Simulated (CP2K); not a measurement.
**A CP2K job on TiCl4 (SMILES [Cl][Ti]([Cl])([Cl])[Cl])**

Aim: energy and forces of TiCl4.

Program for the calculation: CP2K 2026.2.

**What is known from experiment.**

Titanium tetrachloride, TiCl₄: the free molecule in the gas

The values below describe the tetrahedral molecule in the gas phase and are all taken from reference works, so they serve as general benchmarks rather than fine tests of a calculation.

Electron diffraction gives a Ti–Cl bond length of 2.170 Å [7]. Vibrational averaging makes a length measured in this way slightly greater than that at the minimum of the potential energy, by roughly a few thousandths of an ångström.

Vibrational spectroscopy gives all four fundamentals. One compilation puts the symmetric stretch ν₁ (A₁) at 389 cm⁻¹, the doubly degenerate bend ν₂ (E) at 114 cm⁻¹, the antisymmetric stretch ν₃ (F₂) at 498 cm⁻¹ and the triply degenerate bend ν₄ (F₂) at 136 cm⁻¹ [8].

Photoelectron spectroscopy places the lowest ionisation, from chlorine 3p π orbitals, at 11.8 eV, and a second ionisation of the same orbital character at 12.78 eV [3]. Another compilation gives a vertical ionisation energy of 11.78 eV for the t₁ orbital [4], which matches the first of these within rounding. The second band, about 1.0 eV higher, is to be compared with a deeper level and not with the first ionisation energy.

Thermochemical compilations give a standard enthalpy of formation of the gas from the elements of −763.2 kJ/mol [1], and −763.161 kJ/mol at 298 K [2]. These are the same number after rounding, and the agreement need not mean independent measurements. The standard entropy of the gas at 298 K is 354.8 J/(mol K) [6].

For the electric response, the tabulated average dipole polarizability of the ground state is 16.4 × 10⁻²⁴ cm³ [5], equivalent to 16.4 Å³.

Sources

[1] a printed reference work, on standard thermodynamic data of inorganic and organic substances
[2] a printed reference work, on thermochemical data of inorganic substances
[3] a printed reference work, on electronic spectra of transition-metal halide and oxide molecules
[4] a printed reference work, on photoelectron ionization energies of small inorganic molecules
[5] a printed reference work, on average electric dipole polarizabilities of molecules
[6] a printed reference work, on thermochemistry of titanium hydride, halides, oxides, carbide, nitride
[7] a printed reference work, on gas-phase molecular structures of inorganic molecules
[8] a printed reference work, on vibrational frequencies of tetrahedral halogeno compounds

The runs below aren't set against these values.

### 1 The system as given

TiCl4: 5 atoms, total charge 0, spin state singlet. SMILES: `[Cl][Ti]([Cl])([Cl])[Cl]`. At this shape the atoms don't form one bonded unit as the SMILES string has it.

### 2 The run

calc.inp

```
&FORCE_EVAL
 METHOD QS
 &DFT
  &QS
   METHOD XTB
   EPS_DEFAULT 1.0E-10
   &XTB
    GFN_TYPE 1
    CHECK_ATOMIC_CHARGES F
   &END XTB
  &END QS
  &POISSON
   PERIODIC NONE
   POISSON_SOLVER ANALYTIC
  &END POISSON
  &SCF
   SCF_GUESS ATOMIC
   EPS_SCF 1.0E-06
   MAX_SCF 43
   &OT
    MINIMIZER DIIS
    PRECONDITIONER FULL_SINGLE_INVERSE
   &END OT
   &OUTER_SCF
    EPS_SCF 1.0E-06
    MAX_SCF 2
   &END OUTER_SCF
  &END SCF
  &PRINT
   &MOMENTS
    PERIODIC F
    REFERENCE COM
    MAX_MOMENT 1
   &END MOMENTS
   &MO_CUBES
    NLUMO 3
    NHOMO -1
    WRITE_CUBE F
   &END MO_CUBES
   &HIRSHFELD OFF
   &END HIRSHFELD
  &END PRINT
 &END DFT
 &SUBSYS
  &CELL
   ABC 13.7 14.1 14.4
   PERIODIC NONE
  &END CELL
  &COORD
   Cl    -1.890501    -0.127934     3.511319
   Ti    -0.000454     0.000718     0.000057
   Cl     3.229995    -2.337459     0.142920
   Cl    -2.446912    -1.288207    -2.875596
   Cl     1.107871     3.752883    -0.778699
  &END COORD
  &TOPOLOGY
   &CENTER_COORDINATES
   &END CENTER_COORDINATES
  &END TOPOLOGY
 &END SUBSYS
 &PRINT
  &FORCES ON
  &END FORCES
 &END PRINT
&END FORCE_EVAL
&GLOBAL
 PROJECT_NAME calc
 RUN_TYPE ENERGY_FORCE
 PRINT_LEVEL MEDIUM
&END GLOBAL
```

Started as:

```sh
$ OMP_NUM_THREADS=1 cp2k.psmp calc.inp > calc.out
```

What it wrote:

```text
CP2K| version string:                                       CP2K version 2026.2
 CP2K| Input file name                                                  calc.inp

 GLOBAL| Basis set file name                                           BASIS_SET
 GLOBAL| Potential file name                                           POTENTIAL
 GLOBAL| Coordinate file name                                      __STD_INPUT__
 GLOBAL| Method name                                                        CP2K
 GLOBAL| Project name                                                       calc
 GLOBAL| Run type                                                   ENERGY_FORCE
 GLOBAL| FFT library                                                       FFTW3
 GLOBAL| Diagonalization library                                       ScaLAPACK
 GLOBAL| Global print level                                               MEDIUM
 GLOBAL| Total number of message passing processes                             1
 GLOBAL| Number of threads for this process                                    1
 GLOBAL| CPU model name                                                  UNKNOWN

[... 37 lines left out ...]
 xTB| tblite SCC mixer min weight:                                     1.000E+00
[... 126 lines left out ...]
  Step     Update method      Time    Convergence         Total energy    Change
[... 11 lines left out ...]
  Electronic energy:                                            0.10832042204663
[... 4 lines left out ...]
  Total energy:                                               -17.92015977771979
[... 25 lines left out ...]
  Core Hamiltonian energy:                                    -18.01679818471417
[... 2 lines left out ...]
  DFTB3 3rd order energy:                                       0.01299872367000
[... 5 lines left out ...]
  outer SCF iter =    2 RMS gradient =   0.14E-01 energy =        -17.9655694122
[... 24 lines left out ...]
  Repulsive potential energy:                                   0.00000003088764
[... 2 lines left out ...]
  Dispersion energy:                                           -0.00254412581511
[... 2 lines left out ...]
  Total energy:                                               -17.96804266354340

  outer SCF iter =    3 RMS gradient =   0.47E-05 energy =        -17.9680426635
  outer SCF loop FAILED to converge after    3 iterations or  129 steps

 *******************************************************************************
 *   ___                                                                       *
 *  /   \                                                                      *
 * [ABORT]                                                                     *
 *  \___/     SCF run NOT converged. To continue the calculation regardless,   *
 *    |             please set the keyword IGNORE_CONVERGENCE_FAILURE.         *
 *  O/|                                                                        *
 * /| |                                                                        *
 * / \                                                            qs_scf.F:702 *
 *******************************************************************************

 ===== Routine Calling Stack =====

            4 scf_env_do_scf
            3 qs_energies
            2 qs_forces
            1 CP2K

Program received signal SIGABRT: Process abort signal.

Backtrace for this error:
#0  0x5d7998f1f957 in ???
#1  0x5d79b97d4cac in __pthread_kill_implementation
#2  0x5d79b977bfb7 in raise
#3  0x5d79b9765d37 in abort
#4  0x5d79995f2d83 in ???
#5  0x5d79995f4297 in ???
#6  0x5d799a4c99ab in ???
#7  0x5d799a4d3c7b in ???
#8  0x5d799a34555b in ???
#9  0x5d79991d4d13 in ???
#10  0x5d7998fca0cf in ???
#11  0x5d79998a745f in ???
#12  0x5d79998a9d0b in ???
#13  0x5d7998fc0db3 in ???
#14  0x5d7998fbef13 in ???
#15  0x5d79b9766573 in __libc_start_call_main
#16  0x5d79b9766657 in __libc_start_main_impl
#17  0x5d7998fbf06f in ???
#18  0xffffffffffffffff in ???
```

Wall time 1.9 s (1 thread of Arm Neoverse N1, shared host); peak memory 0.15 GiB.

### 3 Reading the log

The run stopped without converging.

The telling line is `\___/     SCF run NOT converged. To continue the calculation regardless,`. The cause is that numbers in bohr are read as ångström, which stretches the molecule by 1.89.
